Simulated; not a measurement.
**K (bcc): from the first guess to the electronic structure**

Aim: bring K (bcc) to zero pressure, then compute its bands, density of states and charges. The run doesn't test whether this is the element's stable form.

Method: DFT PBEsol, scalar-relativistic, plane waves, PAW.

**1. The system as given**

It takes space group Im-3m (No. 229, cubic). The conventional cell has a = 5.230 Å, b = 5.230 Å, c = 5.230 Å, α = 90.00°, β = 90.00°, γ = 90.00°.

Coordinates:

```cif
data_structure
_symmetry_space_group_name_H-M 'Im-3m'
_symmetry_Int_Tables_number 229
_cell_length_a 5.2300
_cell_length_b 5.2300
_cell_length_c 5.2300
_cell_angle_alpha 90.000
_cell_angle_beta 90.000
_cell_angle_gamma 90.000
_cell_volume 143.06
loop_
_atom_site_label
_atom_site_type_symbol
_atom_site_symmetry_multiplicity
_atom_site_Wyckoff_symbol
_atom_site_fract_x
_atom_site_fract_y
_atom_site_fract_z
_atom_site_occupancy
K1 K 2 a 0.00000 0.00000 0.00000 1
```

**2. The first run**

input.yaml reads:

```yaml
crystal:
  lattice:
    - [-2.615, 2.615, 2.615]
    - [2.615, -2.615, 2.615]
    - [2.615, 2.615, -2.615]
  atoms:
    - { symbol: K, position: [0.0, 0.0, 0.0] }
basis:
  ecutwfc: 420
  ecutrho_ratio: 4
kpoints:
  mp_grid: { grid: [12, 12, 12] }
hamiltonian:
  xc: pbesol
scf:
  occupations: { method: gaussian, width: 0.05 }
output:
  forces: true
  stress: true
  eigenvalues: true
```

After this run come: A single point with the electronic structure.

Before running it: what results should come out? Wanted: space group; conventional cell; volume; pressure; gap; states at the Fermi level.

**Answer**, as computed:

| quantity | value |
| --- | --- |
| space group | Im-3m (No. 229) |
| conventional cell | a = 5.230 Å, b = 5.230 Å, c = 5.230 Å, α = 90.00°, β = 90.00°, γ = 90.00° |
| volume | 71.528 Å³/atom |
| pressure | -0.03 GPa |
| gap | none (metal) |
| states at the Fermi level | 0.77 per eV per cell |

The one run shown holds the cell at 71.53 Å³/atom, where the pressure is zero within 0.03 GPa. It comes out metallic. A measured lattice constant a of K is 5.334 Å (293.15 K; a printed reference work, data compilation); the calculated 5.230 Å misses it by -1.9 %. The calculation is for 0 K without zero-point motion.

**Sources of the measured values.**

From a printed reference work, data compilation, for a bulk crystal of K at 293.15 K: lattice constant a 5.334 Å.

Run times: of two timed runs behind this (PBEsol single point), the shorter took 0.4 s of wall time and the longer 2.1 s, on 4 threads (processor not recorded). The program was a development build.
